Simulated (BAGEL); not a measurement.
# A workflow on CH6Si (SMILES C[SiH3])

We compute a single-point energy (HF/cc-pVDZ), then the energy (NEVPT2(2,2)/cc-pVDZ), then a single-point energy (CASPT2(2,2)/cc-pVDZ) of CH6Si. 

The results are computed with BAGEL 1.2.2.

**Experimental background.**

Methylsilane is a symmetric rotor whose threefold axis runs along the C–Si bond. A compilation of rotational spectroscopy gives the rotational constant B, perpendicular to that axis, as 10968.96 MHz [5]. The compiled C–Si bond length is 1.867 Å [4], and the compiled electric dipole moment of the gas-phase molecule is 0.735 D [1].

The gas-phase heat of formation from the elements is listed as −8.0 kcal/mol, a compiled experimental value [3]. For breaking one Si–H bond to give CH₃SiH₂ and H, a reference work lists an enthalpy of 374.9 kJ/mol at 298 K [6]; this is an older value, and later work puts it higher. Zero-point energy, only partly offset by thermal terms, places this enthalpy roughly 20 kJ/mol below the static bond energy.

Fragmentation on ionization was studied in the gas phase by electron impact with the retarding potential difference method. The compiled appearance energies are 11.45 ± 0.05 eV for CH₄Si⁺, formed with loss of H₂, 11.80 ± 0.05 eV for CH₅Si⁺, formed with loss of H, and 14.05 ± 0.05 eV for CH₃Si⁺, formed with loss of H₂ and H [2]. Among these three channels, loss of H₂ thus opens first, 0.35 eV below loss of a hydrogen atom. These energies are onsets of ion formation, not adiabatic reaction energies.

Sources

[1] a printed reference work, on gas-phase electric dipole moments of small molecules
[2] a printed reference work, on ionization and appearance potentials of silicon compounds
[3] a printed reference work, on calculated and experimental heats of formation of molecules
[4] a printed reference work, on pi bonding and geometry of small molecules
[5] a printed reference work, on rotational energy levels of symmetric rotor molecules
[6] a printed reference work, on bond dissociation energies of polyatomic molecules

The runs below aren't set against these values.

## (1) Starting point

CH6Si has 8 atoms, charge 0, and is taken as a singlet. As SMILES, `C[SiH3]`. The C1–H5 distance was set to 1.475 Å, away from the relaxed value.

Bond lengths: C1–Si2 1.871 Å, C1–H3 1.092 Å, C1–H4 1.092 Å, Si2–H6 1.488 Å, Si2–H7 1.488 Å, Si2–H8 1.488 Å. Angles: C1–Si2–H6 110.7°, C1–Si2–H7 110.7°, C1–Si2–H8 110.7°, Si2–C1–H3 110.8°, Si2–C1–H4 110.8°, H6–Si2–H7 108.2°, H6–Si2–H8 108.2°, H7–Si2–H8 108.2°, H3–C1–H4 108.1°. A long bond or contact: C1–H5 1.475 Å.

## (2) The energy at HF/cc-pVDZ (density fitting with svp-jkfit) (run 1)

Contents of input.json:

```json
{ "bagel" : [

{
  "title" : "molecule",
  "basis" : "cc-pvdz.json",
  "df_basis" : "svp-jkfit",
  "angstrom" : true,
  "geometry" : [
    { "atom" : "C", "xyz" : [      -0.275330,      -0.124584,      -0.872558 ] },
    { "atom" : "Si", "xyz" : [       0.068590,      -0.578874,       0.909242 ] },
    { "atom" : "H", "xyz" : [      -1.334300,      -0.251814,      -1.107838 ] },
    { "atom" : "H", "xyz" : [       0.301640,      -0.755744,      -1.552058 ] },
    { "atom" : "H", "xyz" : [       0.086600,       1.280720,      -1.133860 ] },
    { "atom" : "H", "xyz" : [      -0.718790,       0.281896,       1.833132 ] },
    { "atom" : "H", "xyz" : [       1.511730,      -0.404334,       1.227612 ] },
    { "atom" : "H", "xyz" : [      -0.296940,      -1.997534,       1.170522 ] }
  ]
},

{ "title" : "hf" },

{ "title" : "print", "file" : "orbitals.molden", "orbitals" : true }

]}
```

The basis set cc-pVDZ is read from a file made from the Basis Set Exchange's data (not shown).

Command:

```sh
BAGEL_NUM_THREADS=1 BAGEL input.json > input.out
```

Output:

```text
* using 1 threads per process

  ===============================================================
  ===============================================================

  *** Geometry ***

  { "atom" : "C", "xyz" : [     -0.520298,     -0.235430,     -1.648896 ] },
  { "atom" : "Si", "xyz" : [      0.129616,     -1.093913,      1.718218 ] },
  { "atom" : "H", "xyz" : [     -2.521462,     -0.475859,     -2.093510 ] },
  { "atom" : "H", "xyz" : [      0.570017,     -1.428149,     -2.932965 ] },
  { "atom" : "H", "xyz" : [      0.163650,      2.420210,     -2.142685 ] },
  { "atom" : "H", "xyz" : [     -1.358316,      0.532706,      3.464117 ] },
  { "atom" : "H", "xyz" : [      2.856756,     -0.764081,      2.319850 ] },
  { "atom" : "H", "xyz" : [     -0.561135,     -3.774792,      2.211966 ] },

  Number of auxiliary basis functions:      311

  Since a DF basis is specified, we compute 2- and 3-index integrals:
    o Being stored without compression. Storage requirement is 0.010 GB

  Number of basis functions:       62
  Number of electrons      :       26

    * METHOD: MOLECULE                             0.08

  *** RHF ***

  === Nuclear Repulsion ===
    61.6640840738

      * DIIS with orbital gradients will be used.

  === RHF iteration (cc-pvdz.json) ===
      0       -330.14395246          0.01524501           0.01
      1       -330.22410774          0.00702838           0.01
      2       -330.23921703          0.00175063           0.01
      3       -330.24054436          0.00020140           0.01
      4       -330.24056669          0.00005650           0.01
      5       -330.24056972          0.00001337           0.01
      6       -330.24056987          0.00000282           0.01
      7       -330.24056987          0.00000063           0.01
      8       -330.24056987          0.00000015           0.01
      9       -330.24056987          0.00000002           0.01
     10       -330.24056987          0.00000000           0.01
    * SCF iteration converged.

    * Permanent dipole moment:
           (    0.087300,     0.079228,     0.231590) a.u.

    * METHOD: HF                                   0.21

    * METHOD: PRINT                                0.01

  ===============================================================
```

Run time: 0.5 s. Hardware: 1 thread of Intel Xeon Platinum 8488C (Sapphire Rapids), shared host; peak memory 0.15 GiB.

## (3) A single-point energy at NEVPT2(2,2)/cc-pVDZ (density fitting with svp-jkfit) (run 2)

Contents of calc.json:

```json
{ "bagel" : [

{
  "title" : "molecule",
  "basis" : "cc-pvdz.json",
  "df_basis" : "svp-jkfit",
  "angstrom" : true,
  "geometry" : [
    { "atom" : "C", "xyz" : [      -0.275330,      -0.124584,      -0.872558 ] },
    { "atom" : "Si", "xyz" : [       0.068590,      -0.578874,       0.909242 ] },
    { "atom" : "H", "xyz" : [      -1.334300,      -0.251814,      -1.107838 ] },
    { "atom" : "H", "xyz" : [       0.301640,      -0.755744,      -1.552058 ] },
    { "atom" : "H", "xyz" : [       0.086600,       1.280720,      -1.133860 ] },
    { "atom" : "H", "xyz" : [      -0.718790,       0.281896,       1.833132 ] },
    { "atom" : "H", "xyz" : [       1.511730,      -0.404334,       1.227612 ] },
    { "atom" : "H", "xyz" : [      -0.296940,      -1.997534,       1.170522 ] }
  ]
},

{ "title" : "hf" },

{ "title" : "casscf", "nstate" : 1, "nact" : 2, "nclosed" : 12, "active" : [13, 14], "maxiter" : 200, "natocc" : true },

{ "title" : "nevpt2", "nstate" : 1, "nact" : 2, "nclosed" : 12, "active" : [13, 14], "maxiter" : 200, "natocc" : true, "ncore" : 6 },

{ "title" : "print", "file" : "orbitals.molden", "orbitals" : true }

]}
```

The basis set cc-pVDZ is read from a file made from the Basis Set Exchange's data (not shown).

Command:

```sh
BAGEL_NUM_THREADS=1 BAGEL calc.json > calc.out
```

Output:

```text
* using 1 threads per process

  ===============================================================
  ===============================================================

  *** Geometry ***

  { "atom" : "C", "xyz" : [     -0.520298,     -0.235430,     -1.648896 ] },
  { "atom" : "Si", "xyz" : [      0.129616,     -1.093913,      1.718218 ] },
  { "atom" : "H", "xyz" : [     -2.521462,     -0.475859,     -2.093510 ] },
  { "atom" : "H", "xyz" : [      0.570017,     -1.428149,     -2.932965 ] },
  { "atom" : "H", "xyz" : [      0.163650,      2.420210,     -2.142685 ] },
  { "atom" : "H", "xyz" : [     -1.358316,      0.532706,      3.464117 ] },
  { "atom" : "H", "xyz" : [      2.856756,     -0.764081,      2.319850 ] },
  { "atom" : "H", "xyz" : [     -0.561135,     -3.774792,      2.211966 ] },

  Number of auxiliary basis functions:      311

  Since a DF basis is specified, we compute 2- and 3-index integrals:
    o Being stored without compression. Storage requirement is 0.010 GB

  Number of basis functions:       62
  Number of electrons      :       26

    * METHOD: MOLECULE                             0.08

  *** RHF ***

  === Nuclear Repulsion ===
    61.6640840738

      * DIIS with orbital gradients will be used.

  === RHF iteration (cc-pvdz.json) ===
      0       -330.14395246          0.01524501           0.01
      1       -330.22410774          0.00702838           0.01
      2       -330.23921703          0.00175063           0.01
      3       -330.24054436          0.00020140           0.01
      4       -330.24056669          0.00005650           0.01
      5       -330.24056972          0.00001337           0.01
      6       -330.24056987          0.00000282           0.01
      7       -330.24056987          0.00000063           0.01
      8       -330.24056987          0.00000015           0.01
      9       -330.24056987          0.00000002           0.01
     10       -330.24056987          0.00000000           0.01
    * SCF iteration converged.

    * Permanent dipole moment:
           (    0.087300,     0.079228,     0.231590) a.u.

    * METHOD: HF                                   0.21

  ---------------------------
      CASSCF calculation
  ---------------------------

    ==== Active orbitals : =====
         Orbital 13
         Orbital 14
    ============================

    * nstate   :      1
    * nclosed  :     12
    * nact     :      2
    * nvirt    :     48
  === CASSCF iteration (cc-pvdz.json) ===

    * Using the second-order algorithm

      0  0      -330.24150613     3.10e-04      0.01

      1  0      -330.25190866     1.69e-03      0.08

      2  0      -330.26220612     1.57e-03      0.07

      3  0      -330.26722462     4.05e-04      0.08

      4  0      -330.26737380     8.94e-05      0.08

      5  0      -330.26737708     1.44e-05      0.08

      6  0      -330.26737714     2.55e-06      0.08

      7  0      -330.26737714     5.48e-07      0.08

      8  0      -330.26737714     1.33e-07      0.07

      9  0      -330.26737714     3.35e-08      0.07

     10  0      -330.26737714     8.53e-09      0.06

    * Second-order optimization converged. *

     guess   0:   closed 1.                   open ..

  === FCI iteration ===

      0  0      -330.23980567     8.15e-02      0.00
      1  0      -330.26737684     2.18e-04      0.00
      2  0 *    -330.26737714     2.37e-16      0.00

     * ci vector, state   0, <S^2> = 0.0000
       2.     0.9859804363
       .2    -0.1668609578

    * METHOD: CASSCF                               0.79

    * freezing 6 orbitals

  === DF-NEVPT2 calculation ===

    * 3-index integral transformation done
    * assembly done

      NEVPT2 correlation energy:   -0.2389208626      0.05

          (+0)     -0.1859183214
          (+0)'    -0.0153968170
          (+1)     -0.0051357719
          (+1)'    -0.0000000000
          (+2)     -0.0003321996
          (-1)     -0.0252187078
          (-1)'     0.0000000000
          (-2)     -0.0069190449

      NEVPT2 total energy:       -330.5062980047

    * METHOD: NEVPT2                               0.08

    * METHOD: PRINT                                0.01

  ===============================================================
```

Wall time 1.4 s (1 thread of Intel Xeon Platinum 8488C (Sapphire Rapids), shared host); peak memory 0.15 GiB.

## (4) A single-point energy at CASPT2(2,2)/cc-pVDZ (density fitting with svp-jkfit) (run 3)

input.json: that of step 2 with these lines changed.

```diff
@@ -19,5 +19,32 @@
 
-{ "title" : "hf" },
+{
+  "title" : "hf"
+},
 
-{ "title" : "print", "file" : "orbitals.molden", "orbitals" : true }
+{
+  "title" : "casscf",
+  "nstate" : 1,
+  "nact" : 2,
+  "nclosed" : 12,
+  "active" : [13, 14],
+  "maxiter" : 200,
+  "natocc" : true
+},
+
+{
+  "title" : "print",
+  "file" : "orbitals.molden",
+  "orbitals" : true
+},
+
+{
+  "title" : "smith",
+  "method" : "caspt2",
+  "ms" : true,
+  "xms" : true,
+  "sssr" : true,
+  "shift" : 0.2,
+  "shift_imag" : true,
+  "ncore" : 6
+}
```

The basis set cc-pVDZ is read from a file made from the Basis Set Exchange's data (not shown).

Command:

```sh
BAGEL_NUM_THREADS=1 BAGEL input.json > input.out
```

Output:

```text
* using 1 threads per process

  ===============================================================
  ===============================================================

  *** Geometry ***

  { "atom" : "C", "xyz" : [     -0.520298,     -0.235430,     -1.648896 ] },
  { "atom" : "Si", "xyz" : [      0.129616,     -1.093913,      1.718218 ] },
  { "atom" : "H", "xyz" : [     -2.521462,     -0.475859,     -2.093510 ] },
[... 4 lines of this table left out ...]
  { "atom" : "H", "xyz" : [     -0.561135,     -3.774792,      2.211966 ] },

  Number of auxiliary basis functions:      311

  Since a DF basis is specified, we compute 2- and 3-index integrals:
    o Being stored without compression. Storage requirement is 0.010 GB

  Number of basis functions:       62
  Number of electrons      :       26

    * METHOD: MOLECULE                             0.08

  *** RHF ***

  === Nuclear Repulsion ===
    61.6640840738

      * DIIS with orbital gradients will be used.

[... 6 lines left out ...]
    * SCF iteration converged.
[... 1 line left out ...]
    * Permanent dipole moment:
[... 27 lines left out ...]
    * Second-order optimization converged. *
[... 9 lines left out ...]
     * ci vector, state   0, <S^2> = 0.0000
[... 16 lines left out ...]
    * Zeroth order energy : state  0       -0.9128395321
[... 3 lines left out ...]
      -------------------------------------------  CASPT2 iteration  ---------------------------------------------------
       #      aibj      arbs      arbi      airj      risj      airs      arst      rist         Etot      error   time
      ------------------------------------------------------------------------------------------------------------------

       0  -0.18532  -0.00836  -0.02586  -0.00552  -0.00047  -0.01359  -0.00000  -0.00000   -0.2391225  0.0017807   0.02
       1  -0.18544  -0.00840  -0.02594  -0.00561  -0.00050  -0.01389  -0.00000  -0.00000   -0.2397896  0.0002909   0.02
       2  -0.18545  -0.00841  -0.02594  -0.00562  -0.00050  -0.01390  -0.00000  -0.00000   -0.2398107  0.0000575   0.02
       3  -0.18545  -0.00841  -0.02594  -0.00561  -0.00050  -0.01390  -0.00000  -0.00000   -0.2398114  0.0000110   0.02
       4  -0.18545  -0.00841  -0.02594  -0.00561  -0.00050  -0.01390   0.00000  -0.00000   -0.2398114  0.0000020   0.02
       5  -0.18545  -0.00841  -0.02594  -0.00561  -0.00050  -0.01390  -0.00000  -0.00000   -0.2398114  0.0000004   0.02

      ------------------------------------------------------------------------------------------------------------------

    * CASPT2 energy : state  0     -330.5088355398
        w/o shift correction       -330.5071885335
        reference weight              0.9141173574

    * METHOD: SMITH                                0.17

  ===============================================================
```

Wall time 1.4 s (1 thread of Intel Xeon Platinum 8488C (Sapphire Rapids), shared host); peak memory 0.15 GiB.

## (5) Outcome

```
                                quantity          value
         run 1, HF/cc-pVDZ: total energy  -330.24057 Eh
        run 1, HF/cc-pVDZ: dipole moment         0.66 D
          run 1, HF/cc-pVDZ: HOMO energy      -11.96 eV
          run 1, HF/cc-pVDZ: LUMO energy        3.76 eV
        run 1, HF/cc-pVDZ: HOMO–LUMO gap       15.72 eV
run 2, NEVPT2(2,2)/cc-pVDZ: total energy  -330.50630 Eh
run 3, CASPT2(2,2)/cc-pVDZ: total energy  -330.50884 Eh
```
